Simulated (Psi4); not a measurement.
**B3LYP/cc-pVTZ run of MgF2 (SMILES [F][Mg][F])**

What is the vertical ionisation energy of MgF2 at B3LYP/cc-pVTZ? 

The calculation is run with Psi4 1.11.

6 further runs of the same task are left out: 6 that didn't finish.

**What is known from experiment.**

All the values below are compiled ones from reference works, and they serve as general checks rather than fine tests.

The standard enthalpy of formation of the gas from the elements is given as −723.5 kJ/mol [1]. An older compiled value, −182.9 kcal/mol at 298.15 K [2], is about 40 kJ/mol more negative. The first is the better reference, since it lies close to the modern value of about −174 kcal/mol and the second does not.

The mean Mg–F bond energy is listed as 131.3 kcal/mol [5]. This is half the energy of separating the molecule into atoms, not the energy needed to remove the first fluorine. It is also an old figure, some 8 kcal/mol above what modern thermochemistry gives.

The Mg–F bond length is 177 pm in the isolated molecule [6], an older value from electron diffraction at high temperature. It is suited only to a check to within a few picometres, and thermal motion makes it longer than the calculated equilibrium distance.

Two sets of vibrational frequencies refer to molecules held in a matrix. One, listed for a linear molecule, has the symmetric stretch at 550, the bend at 249 and the antisymmetric stretch at 842 cm⁻¹ [3]. The other, listed for a bent molecule, has 477, 240 and 840 cm⁻¹ [4]. The bent geometry, the 477 cm⁻¹ assignment and the assignment of the bend have all been disputed, so the antisymmetric stretch is the most useful of the three for comparison. Anharmonicity and the interaction with the matrix both tend to place its observed band below the harmonic frequency calculated for the free molecule.

Sources

[1] a printed reference work, on thermodynamic data and electrode potentials of magnesium compounds
[2] a printed reference work, on thermodynamic tables of gaseous halides and elements
[3] a printed reference work, on vibrational frequencies of triatomic metal halide molecules
[4] a printed reference work, on vibrational frequencies of triatomic metal halides
[5] a printed reference work, on polar covalence and bond energies of gaseous halides
[6] a printed reference work, on bonding and geometry of period 3 fluorides

The runs below aren't set against these values.

**1. The molecule**

MgF2: 3 atoms, total charge 0, spin state singlet. SMILES: `[F][Mg][F]`. Geometry: relaxed at PBE0-D4/def2-TZVP.

Bond lengths: F1–Mg2 1.746 Å, Mg2–F3 1.746 Å. Angles: F1–Mg2–F3 180.0°.

**2. Energy and gradient at B3LYP/cc-pVTZ**

File f2mg.py:

```python
import psi4

psi4.set_memory(1600000000)
psi4.set_num_threads(1)
psi4.core.set_output_file('f2mg.out', False)

molecule = psi4.geometry("""
F     -1.414800     0.734800    -0.700800
Mg    -0.003600    -0.021600    -0.004400
F      1.407500    -0.778000     0.691900
symmetry c1
""")

psi4.set_options({
    'basis': 'cc-pVTZ',
    'reference': 'rks',
    'puream': True,
    'e_convergence': 1e-09,
    'd_convergence': 1e-08,
    'scf_type': 'pk',
    'dft_radial_points': 99,
    'dft_spherical_points': 590,
})

energy_value, wavefunction = psi4.gradient("b3lyp", return_wfn=True)
psi4.oeprop(wavefunction, "MULLIKEN_CHARGES", "QUADRUPOLE", "DIPOLE")
print('gradient / Eh bohr^-1')
print(energy_value.np.round(6))
print(f'energy = {wavefunction.energy():.10f} Eh')
```

Run with:

```console
$ python f2mg.py
```

f2mg.out:

```text
gradient() will perform analytic gradient computation.

   => Loading Basis Set <=

    Name: CC-PVTZ
    Role: ORBITAL
    Keyword: BASIS

         ---------------------------------------------------------
                                   SCF
                              RKS Reference
                        1 Threads,   1525 MiB Core
         ---------------------------------------------------------

  ==> Geometry <==

    Molecular point group: c1
    Full point group: C1

    Geometry (in Angstrom), charge = 0, multiplicity = 1:

       Center              X                  Y                   Z               Mass
    ------------   -----------------  -----------------  -----------------  -----------------
         F            0.000014480272     0.000017332862    -1.745986872492    18.998403162730
         MG           0.000014480272     0.000017332862     0.000036999052    23.985041697000
         F           -0.000032761279    -0.000039215198     1.745940162051    18.998403162730

  Running in c1 symmetry.

  Rotational constants: A = 844593603.80680  B =      0.14554  C =      0.14554 [cm^-1]
  Rotational constants: A = 25320279249631.72656  B =   4363.14629  C =   4363.14629 [MHz]
  Nuclear repulsion =   77.741575511207913

  Charge       = 0
  Multiplicity = 1
  Electrons    = 30
  Nalpha       = 15
  Nbeta        = 15

  ==> Algorithm <==

  SCF Algorithm Type is PK.
  DIIS enabled.
  MOM disabled.
  Fractional occupation disabled.
  Guess Type is SAD.
  Energy threshold   = 1.00e-09
  Density threshold  = 1.00e-08
  Integral threshold = 1.00e-12

  ==> Primary Basis <==

  Basis Set: CC-PVTZ
    Blend: CC-PVTZ
    Number of shells: 32
    Number of basis functions: 94
    Number of Cartesian functions: 109
    Spherical Harmonics?: true
    Max angular momentum: 3

  ==> DFT Potential <==

   => LibXC <=

    Version 7.1.2

   => Composite Functional: B3LYP <=

    B3LYP Hyb-GGA Exchange-Correlation Functional

    Deriv               =              1
    GGA                 =           TRUE
    Meta                =          FALSE

    Exchange Hybrid     =           TRUE
    MP2 Hybrid          =          FALSE

   => Exchange Functionals <=

    0.0800   Slater exchange
    0.7200         Becke 88

   => Exact (HF) Exchange <=

    0.2000               HF

   => Correlation Functionals <=

    0.1900   Vosko, Wilk & Nusair (VWN5_RPA)
    0.8100   Lee, Yang & Parr

   => LibXC Density Thresholds  <==

    XC_HYB_GGA_XC_B3LYP:  1.00E-15

   => Molecular Quadrature <=

    Radial Scheme          =       TREUTLER
    Pruning Scheme         =           NONE
    Nuclear Scheme         =       TREUTLER

    Blocking Scheme        =         OCTREE
    BS radius alpha        =              1
    Pruning alpha          =              1
    Radial Points          =             99
    Spherical Points       =            590
    Total Points           =         169280
    Total Blocks           =           1319
    Max Points             =            256
    Max Functions          =             86
    Weights Tolerance      =       1.00E-15

  ==> Integral Setup <==

  Using in-core PK algorithm.
   Calculation information:
      Number of atoms:                   3
      Number of AO shells:              32
      Number of primitives:            124
      Number of atomic orbitals:       109
      Number of basis functions:        94

      Integral cutoff                 1.00e-12
      Number of threads:                 1

  Performing in-core PK
  Using 19940690 doubles for integral storage.
  We computed 119091 shell quartets total.
  Whereas there are 139656 unique shell quartets.

  ==> DiskJK: Disk-Based J/K Matrices <==

    J tasked:                  Yes
    K tasked:                  Yes
    wK tasked:                  No
    Memory [MiB]:              798
    Schwarz Cutoff:          1E-12

  Cached 100.0% of DFT collocation blocks in 0.338 [GiB].

  Minimum eigenvalue in the overlap matrix is 8.9824133719E-04.
  Reciprocal condition number of the overlap matrix is 2.2936358184E-04.
    Using symmetric orthogonalization.

  ==> Pre-Iterations <==

  SCF Guess: Superposition of Atomic Densities via on-the-fly atomic UHF (no occupation information).

   -------------------------
    Irrep   Nso     Nmo
   -------------------------
     A         94      94
   -------------------------
    Total      94      94
   -------------------------

  ==> Iterations <==

                        Total Energy        Delta E     RMS |[F,P]|

   @RKS iter SAD:  -399.12558712575003   -3.99126e+02   0.00000e+00
   @RKS iter   1:  -399.76100582876461   -6.35419e-01   9.28998e-03 ADIIS/DIIS
   @RKS iter   2:  -398.71938560986854    1.04162e+00   2.10496e-02 ADIIS/DIIS
   @RKS iter   3:  -400.00113267973938   -1.28175e+00   9.03594e-04 ADIIS/DIIS
   @RKS iter   4:  -400.00246646223093   -1.33378e-03   2.74947e-04 ADIIS/DIIS
   @RKS iter   5:  -400.00265124662133   -1.84784e-04   6.97059e-05 DIIS
   @RKS iter   6:  -400.00266407199297   -1.28254e-05   5.91271e-06 DIIS
   @RKS iter   7:  -400.00266414348522   -7.14923e-08   2.57954e-06 DIIS
   @RKS iter   8:  -400.00266415963006   -1.61448e-08   4.42493e-07 DIIS
   @RKS iter   9:  -400.00266416012516   -4.95106e-10   4.22582e-08 DIIS
   @RKS iter  10:  -400.00266416013028   -5.11591e-12   2.86190e-09 DIIS
  Energy and wave function converged.

  ==> Post-Iterations <==

   Electrons on quadrature grid:
      Ntotal   =   29.9999996107 ; deviation = -3.893e-07

    Orbital Energies [Eh]
    ---------------------

    Doubly Occupied:

       1A    -46.860366     2A    -24.599530     3A    -24.599518
       4A     -3.139254     5A     -1.886787     6A     -1.886787
       7A     -1.879443     8A     -1.089305     9A     -1.083630
      10A     -0.396893    11A     -0.376318    12A     -0.363649
      13A     -0.363649    14A     -0.360395    15A     -0.360395

    Virtual:

      16A     -0.074901    17A     -0.002347    18A     -0.002347
      19A      0.041689    20A      0.103887    21A      0.111575
      22A      0.111575    23A      0.203491    24A      0.203491
      25A      0.227891    26A      0.292323    27A      0.292323
      28A      0.403676    29A      0.526946    30A      0.526946
      31A      0.613623    32A      0.733748    33A      0.733748
      34A      0.750749    35A      0.750749    36A      0.754950
      37A      0.758031    38A      0.763892    39A      0.763892
      40A      0.783331    41A      0.783331    42A      0.853289
      43A      0.853289    44A      0.931322    45A      1.010111
      46A      1.010111    47A      1.015681    48A      1.015681
      49A      1.063165    50A      1.424287    51A      1.702749
      52A      1.992552    53A      2.021367    54A      2.021367
      55A      2.129378    56A      2.129378    57A      2.260004
      58A      2.260004    59A      2.600208    60A      2.600208
      61A      2.701565    62A      2.875448    63A      4.644092
      64A      4.644092    65A      4.744473    66A      4.744473
      67A      4.778011    68A      4.965389    69A      6.918315
      70A      6.918315    71A      6.927088    72A      6.927088
      73A      6.929329    74A      6.929329    75A      6.931974
      76A      6.934822    77A      6.934822    78A      6.935047
      79A      6.938701    80A      6.938701    81A      6.948987
      82A      6.948987    83A      8.316027    84A      8.316029
      85A      8.371442    86A      8.371443    87A      8.463077
      88A      8.463077    89A      8.585554    90A      8.685638
      91A      8.685638    92A      8.717896    93A     10.910804
      94A     11.641019

    Final Occupation by Irrep:
              A
    DOCC [    15 ]
    NA   [    15 ]
    NB   [    15 ]

  @RKS Final Energy:  -400.00266416013028

   => Energetics <=

    Nuclear Repulsion Energy =             77.7415755112079125
    One-Electron Energy =                -715.2747337264643193
    Two-Electron Energy =                 267.8795106748282251
    DFT Exchange-Correlation Energy =     -30.3490166197020983
    Empirical Dispersion Energy =           0.0000000000000000
    VV10 Nonlocal Energy =                  0.0000000000000000
    Total Energy =                       -400.0026641601302799

Computation Completed

Properties will be evaluated at   0.000000,   0.000000,   0.000000 [a0]

Properties computed using the SCF density matrix

 Multipole Moments:

 ------------------------------------------------------------------------------------
     Multipole            Electronic (a.u.)      Nuclear  (a.u.)        Total (a.u.)
 ------------------------------------------------------------------------------------

 L = 1.  Multiply by 2.5417464519 to convert [e a0] to [Debye]
 Dipole X            :          0.0000439            0.0000175            0.0000613
 Dipole Y            :          0.0000525            0.0000209            0.0000734
 Dipole Z            :          0.0001178            0.0000446            0.0001624
 Magnitude           :                                                    0.0001885

 ------------------------------------------------------------------------------------

	total time  =          8 seconds =       0.13 minutes

         ------------------------------------------------------------
                                   SCF GRAD
         ------------------------------------------------------------

  ==> Geometry <==

    Molecular point group: c1
    Full point group: C1

    Geometry (in Angstrom), charge = 0, multiplicity = 1:

       Center              X                  Y                   Z               Mass
    ------------   -----------------  -----------------  -----------------  -----------------
         F            0.000014480272     0.000017332862    -1.745986872492    18.998403162730
         MG           0.000014480272     0.000017332862     0.000036999052    23.985041697000
         F           -0.000032761279    -0.000039215198     1.745940162051    18.998403162730

  Nuclear repulsion =   77.741575511207913

  ==> Basis Set <==

  Basis Set: CC-PVTZ
    Blend: CC-PVTZ
    Number of shells: 32
    Number of basis functions: 94
    Number of Cartesian functions: 109
    Spherical Harmonics?: true
    Max angular momentum: 3

  ==> DirectJKGrad: Integral-Direct SCF Gradients <==

    Gradient:                    1
    J tasked:                  Yes
    K tasked:                  Yes
    wK tasked:                  No
    Integrals threads:           1
    Schwarz Cutoff:          1E-12

  ==> DFT Potential <==

   => LibXC <=

    Version 7.1.2

   => Composite Functional: B3LYP <=

    B3LYP Hyb-GGA Exchange-Correlation Functional

    Deriv               =              1
    GGA                 =           TRUE
    Meta                =          FALSE

    Exchange Hybrid     =           TRUE
    MP2 Hybrid          =          FALSE

   => Exchange Functionals <=

    0.0800   Slater exchange
    0.7200         Becke 88

   => Exact (HF) Exchange <=

    0.2000               HF

   => Correlation Functionals <=

    0.1900   Vosko, Wilk & Nusair (VWN5_RPA)
    0.8100   Lee, Yang & Parr

   => LibXC Density Thresholds  <==

    XC_HYB_GGA_XC_B3LYP:  1.00E-15

   => Molecular Quadrature <=

    Radial Scheme          =       TREUTLER
    Pruning Scheme         =           NONE
    Nuclear Scheme         =       TREUTLER

    Blocking Scheme        =         OCTREE
    BS radius alpha        =              1
    Pruning alpha          =              1
    Radial Points          =             99
    Spherical Points       =            590
    Total Points           =         169280
    Total Blocks           =           1319
    Max Points             =            256
    Max Functions          =             86
    Weights Tolerance      =       1.00E-15

  -Total Gradient:
     Atom            X                  Y                   Z
    ------   -----------------  -----------------  -----------------
       1       -0.000000301116    -0.000000360435     0.003362923118
       2        0.000000533223     0.000000638268     0.000051930827
       3       -0.000000208740    -0.000000249862    -0.003414792743

	total time  =         12 seconds =       0.20 minutes

Properties will be evaluated at   0.000000,   0.000000,   0.000000 [a0]
OEProp: No title given, name of density matrix used for the following properties is 'SCF density'

 Multipole Moments:

 ------------------------------------------------------------------------------------
     Multipole            Electronic (a.u.)      Nuclear  (a.u.)        Total (a.u.)
 ------------------------------------------------------------------------------------

 L = 1.  Multiply by 2.5417464519 to convert [e a0] to [Debye]
 Dipole X            :          0.0000439            0.0000175            0.0000613
 Dipole Y            :          0.0000525            0.0000209            0.0000734
 Dipole Z            :          0.0001178            0.0000446            0.0001624
 Magnitude           :                                                    0.0001885

 L = 2.  Multiply by 1.3450342976 to convert [e a0^2] to [Debye ang]
 Quadrupole XX       :        -11.7199688            0.0000001          -11.7199688
 Quadrupole XY       :         -0.0000001            0.0000001           -0.0000000
 Quadrupole XZ       :          0.0028268           -0.0026509            0.0001759
 Quadrupole YY       :        -11.7199688            0.0000001          -11.7199688
 Quadrupole YZ       :          0.0033837           -0.0031731            0.0002105
 Quadrupole ZZ       :       -220.6691388          195.9478800          -24.7212588
 Traceless XX        :         69.6497233          -65.3159600            4.3337634
 Traceless YY        :         69.6497233          -65.3159600            4.3337634
 Traceless ZZ        :       -139.2994467          130.6319200           -8.6675267

 ------------------------------------------------------------------------------------
  Mulliken Charges: (a.u.)
   Center  Symbol    Alpha    Beta     Spin     Total
       1     F     4.72407  4.72407  0.00000 -0.44814
       2    MG     5.55188  5.55188  0.00000  0.89623
       3     F     4.72405  4.72405  0.00000 -0.44810

   Total alpha = 15.00000, Total beta = 15.00000, Total charge = -0.00000
```

Standard output:

```text
gradient / Eh bohr^-1
[[-0.000e+00 -0.000e+00  3.363e-03]
 [ 1.000e-06  1.000e-06  5.200e-05]
 [-0.000e+00 -0.000e+00 -3.415e-03]]
energy = -400.0026641601 Eh
```

It took 21 s on 1 thread of Intel Xeon 6975P-C (Granite Rapids), shared host; peak memory 1.1 GiB.

[end of part 1 of 2]
